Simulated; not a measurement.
# Y (hcp): from the first guess to the electronic structure, part 2 of 2

Task: find the zero-pressure cell of Y (hcp) and describe its electrons. Whether the element takes this structure at low temperature is a separate question.

DFT LDA, scalar-relativistic, plane waves, PAW.

## (5) A single point with the electronic structure

The input, input.yaml:

```yaml
crystal:
  lattice:
    - [3.5429756383, 0.0, 0.0]
    - [-1.7714878191, 3.0683069078, 0.0]
    - [0.0, 0.0, 5.4981999862]
  atoms:
    - { symbol: "Y", position: [0.3333333333, 0.6666666667, 0.75] }
    - { symbol: "Y", position: [0.6666666667, 0.3333333333, 0.25] }
basis:
  ecutwfc: 420
  ecutrho_ratio: 4
kpoints:
  mp_grid: { grid: [14, 14, 8] }
  band_path:
    path:
      - [[0.0, 0.0, 0.0], [0.5, 0.0, 0.0], [0.33333333, 0.33333333, 0.0], [0.0, 0.0, 0.0], [0.0, 0.0, 0.5], [0.5, 0.0, 0.5], [0.33333333, 0.33333333, 0.5], [0.0, 0.0, 0.5]]
      - [[0.5, 0.0, 0.5], [0.5, 0.0, 0.0]]
      - [[0.33333333, 0.33333333, 0.5], [0.33333333, 0.33333333, 0.0]]
    npoints: 14
hamiltonian:
  xc: lda
scf:
  occupations: { method: gaussian, width: 0.05 }
output:
  forces: true
  stress: true
  eigenvalues: true
  populations: true
  dos: { projected: true, de: 0.02, nscf_kmesh: { grid: [21, 21, 12] } }
  bader: true
```

Standard output:

```text
Warning: RAYON_NUM_THREADS=4 ignored (pool sized by the plan → 4); use --threads N
Engine: dft, x86_64-unknown-linux-gnu
Pseudopotentials: kind: paw
Pseudopotential: Y, paw, valence charge 11, recommended cutoff 420 eV (normal), Y.paw
Functional definition: SPW92
  exchange = slater_x
  correlation = pw_c
Crystal: 2 atoms, lattice volume = 59.771 Å³
Basis set: ecut = 420 eV, 1153 PW (Γ)
Bands: 15, of which v1, the nominal top of the filled ones, is band 11 counted from 1 (10 counted from 0)
Symmetry: 24 space group operations
Space group: P63/mmc (ITA 194), of the structure as read, at distance tolerance 3.9e-5 Å
k-points: 120 of 1568
Non-local potential: Y, projectors of the file, l = 0: 3, l = 1: 2, l = 2: 2, l = 3: 1
PAW form: soft (Blöchl's): semilocal exchange-correlation on the pseudo side does not see the compensation charge
PAW frozen core: Y, regenerated for the run's functional, and the local potential with it (the file was generated under x = pbe(κ = 0.804, μ = 0.2195149727645171), c = pbe(β = 0.06672455060314922))
PAW one-centre angular grid: Y, 590 points (default); XC on 64 Gauss nodes
Initial density: superposition of atomic densities (neutral atoms: chi_scale 0, normalization atom), corrected by the library's trained network
Initial wavefunctions: pseudopotential atomic-orbital guess
Functional: x = slater, c = lda
SCF iter   1: F=—  HF=-7491.120162 eV  |F-HF|=—  |Δ(HF+E_count)|=         —  Δρ=5.26e-3  dr2=4.95e-3  ethr=1.77e-3  ⟨swp⟩=4.5  Hψ=7976  notcnv=0
preconditioner: auto → Kerker (q_TF=auto, 2.310 Å⁻¹)  [metal: Δε(μ)=0.004 eV  Ē_g=2.650 eV  σ=0.050 eV  W_gap=0.05  n_scr=10 (ndim 8)  ℏωp=11.8 eV  f_vac=0.000  D(μ)=2.86/eV (n_scr^D=22)]
SCF iter   2: F=—  HF=-7491.119091 eV  |F-HF|=—  |Δ(HF+E_count)|=   1.07e-3  Δρ=2.80e-3  dr2=1.59e-3  ethr=2.25e-5  ⟨swp⟩=2.5  Hψ=3551  notcnv=0
SCF iter   3: F=—  HF=-7491.118859 eV  |F-HF|=—  |Δ(HF+E_count)|=   2.32e-4  Δρ=3.03e-4  dr2=4.66e-5  ethr=7.24e-6  ⟨swp⟩=3.0  Hψ=3082  notcnv=0
SCF iter   4: F=—  HF=-7491.118851 eV  |F-HF|=—  |Δ(HF+E_count)|=   8.39e-6  Δρ=1.09e-4  dr2=7.62e-6  ethr=2.12e-7  ⟨swp⟩=2.0  Hψ=2844  notcnv=0
SCF iter   5: F=—  HF=-7491.118850 eV  |F-HF|=—  |Δ(HF+E_count)|=   8.97e-7  Δρ=1.93e-5  dr2=2.84e-7  ethr=3.46e-8  ⟨swp⟩=2.5  Hψ=2744  notcnv=0
SCF iter   6: F=-7491.118850 eV  HF=-7491.118850 eV  |F-HF|=1.50e-8  |Δ(HF+E_count)|=   7.32e-8  Δρ=6.37e-6  dr2=2.05e-8  ethr=4.55e-10  ⟨swp⟩=4.6  Hψ=5889  notcnv=0
SCF 1 converged in 6 iterations: F = -7491.118850 eV  dr2 = 2.05e-8
NSCF: frozen V_eff on 129 k-points
NSCF: frozen V_eff on 336 k-points
SCF converged after 6 iterations
Free energy (F): -7491.118850 eV
Harris-Foulkes:  -7491.118850 eV  (|F-HF|=1.50e-8)
Internal energy: -7491.115276 eV  (E = F + TS)
E sigma→0 (E₀):  -7491.117063 eV
Entropy (-TS):   -0.003574 eV (-1.787 meV/atom)
Fermi energy:    10.191566 eV
--- Per-component energies (eV) ---
  E_band       = -220.441375
  E_kinetic    = 612.761562
  E_local      = -1168.602555  (includes V_loc(G=0)·N_el)
  E_nonlocal   = 108.905255
  E_hartree    = 368.653399
  E_xc         = -343.512316
  E_vxc        = -397.209429  (∫ρ·V_xc dr)
  E_paw        = -5448.985200  (= ΣΔE_a)
  E_vpaw       = -113.598613  (= ΣTr[D̂ρ^β])
  E_aug_tail   = 0.000003  (compensation charges beyond the density's cutoff)
  E_ewald      = -1620.994595
  E_core_change = 0.659172  (= ΣΔE_core)
  E_smearing   = -0.003574  (= −TS)
  E_closure    = 0.000000  (closes the sum)
  Σ components = -7491.118850   (vs F -7491.118850, Δ=0.00e0)
--- Forces (eV/Å), atoms counted from 1 ---
  atom   1  Y      0.00000000    -0.00000000     0.00000000
  atom   2  Y     -0.00000000     0.00000000     0.00000000
  max |Σ_I F_I| component: 3.24e-17 eV/Å
--- Stress (GPa, compression-positive) ---
        0.060155      -0.000000       0.000000
       -0.000000       0.060155       0.000000
        0.000000       0.000000       0.004621
  P = ⅓ Tr σ = 0.0416 GPa (0.416 kbar)
--- Band table (eV; the first three rows and the last of 120) ---
  k-point 0: bands = ["-32.1402", "-32.0231", "-12.6120", "-11.9530", "-11.9530", "-11.8249", "-11.8249", "-11.7701", "5.4072", "8.1824", "11.5304", "11.9421", "11.9421", "12.3840", "12.6421"]
  k-point 1: bands = ["-32.1358", "-32.0276", "-12.5821", "-11.9482", "-11.9482", "-11.8298", "-11.8298", "-11.8046", "5.5231", "8.1396", "11.3782", "11.8677", "11.8677", "12.2718", "12.5358"]
  k-point 2: bands = ["-32.1232", "-32.0404", "-12.4962", "-11.9344", "-11.9344", "-11.9018", "-11.8438", "-11.8438", "5.8570", "7.9583", "11.1056", "11.7637", "11.7637", "11.9690", "12.2912"]
  k-point 119: bands = ["-32.0236", "-32.0236", "-12.4467", "-12.4467", "-12.2249", "-12.2249", "-11.9095", "-11.9095", "9.4688", "9.4688", "10.0360", "10.0360", "10.7296", "10.7296", "13.0765"]
--- Löwdin populations: 2 sites ---
  site symbol       q [e]
     0      Y     10.9580
     1      Y     10.9580
  spilling = 0.003821 (of n_electrons = 22.000000)
--- Bader charges: 2 sites ---
  site symbol  charge [e]  shift [e] shared [e]
     0      Y      0.0129     0.0000     0.0000
     1      Y      0.0129     0.0000     0.0000
  maxima off the nuclei: 2, with 0.0258 electrons
  on the straight line to a nucleus their density falls by 1.2e-5 of itself; PAW files or a low cutoff
  can make one that falls by little (a run on other files and one at a higher cutoff tell): if they did, read the shared
  charge, to which what the maxima have on the atom's side is counted
  estimated error of the sums over rays = 4.1e-4 e
```

Wall time 5.9 s (4 threads of an x86-64 CPU, shared host); peak memory 0.49 GiB.

Result: volume 29.885 Å³/atom, pressure 0.04 GPa, no gap.

Band energies at the corners of the path (eV from the Fermi level), the three nearest on each side:

```tsv
point	filled	empty
Γ	-4.78 -2.01	1.34
M	-1.72 -1.39 -0.96	0.07 1.41 1.58
K	-0.66 -0.66 -0.43	1.15 1.15
A	-3.22 -3.22	1.01 1.01
L	-1.81 -1.81	0.04 0.04
H	-0.47 -0.41 -0.41	0.55 0.55
```

Empty levels over 1.6 eV, where the set of bands solved is no longer complete, are left out.

Where fewer filled levels are listed, no further ones lie within 9 eV under the Fermi level in the band file.

Bands that cross the Fermi level on the path (counted from 0), with the number of crossings: 10: 5, 11: 6.

The density of states, summed over windows 1 eV wide (Fermi level at zero):

```tsv
from	to	total	Y 4d	Y 5s
-7	-6	0.00	0.00	0.00
-6	-5	0.00	0.00	0.00
-5	-4	0.10	0.00	0.09
-4	-3	0.33	0.02	0.29
-3	-2	0.73	0.22	0.47
-2	-1	2.01	1.48	0.46
-1	0	2.60	2.36	0.15
0	1	2.46	2.17	0.13
```

## (6) Outcome

The summary covers parts 1 to 2. Changes of volume or cell count from the first structure of part 1.

| quantity | value |
| --- | --- |
| space group | P6_3/mmc (No. 194) |
| conventional cell | a = 3.543 Å, b = 3.543 Å, c = 5.498 Å, α = 90.00°, β = 90.00°, γ = 120.00° |
| volume | 29.885 Å³/atom |
| pressure | 0.04 GPa |
| gap | none (metal) |
| states at the Fermi level | about 2.9 (mean within 0.5 eV; 3.9 at the level itself) per eV per cell |

**Reading.** From the first run shown, the volume went from 33.08 to 29.89 Å³/atom (-9.7 %) in 2 runs, where the pressure is zero within 0.04 GPa. It comes out metallic; the largest share of the states at the Fermi level is Y 4d (92 % of the projected weight). Against the measured lattice constant a of Y, 3.65 Å (a printed reference work, data compilation), the calculated 3.543 Å is off by -2.9 %. The calculation is for 0 K without zero-point motion. A measured lattice constant c of Y is 5.73 Å (a printed reference work, data compilation); the calculated 5.498 Å misses it by -4.0 %.
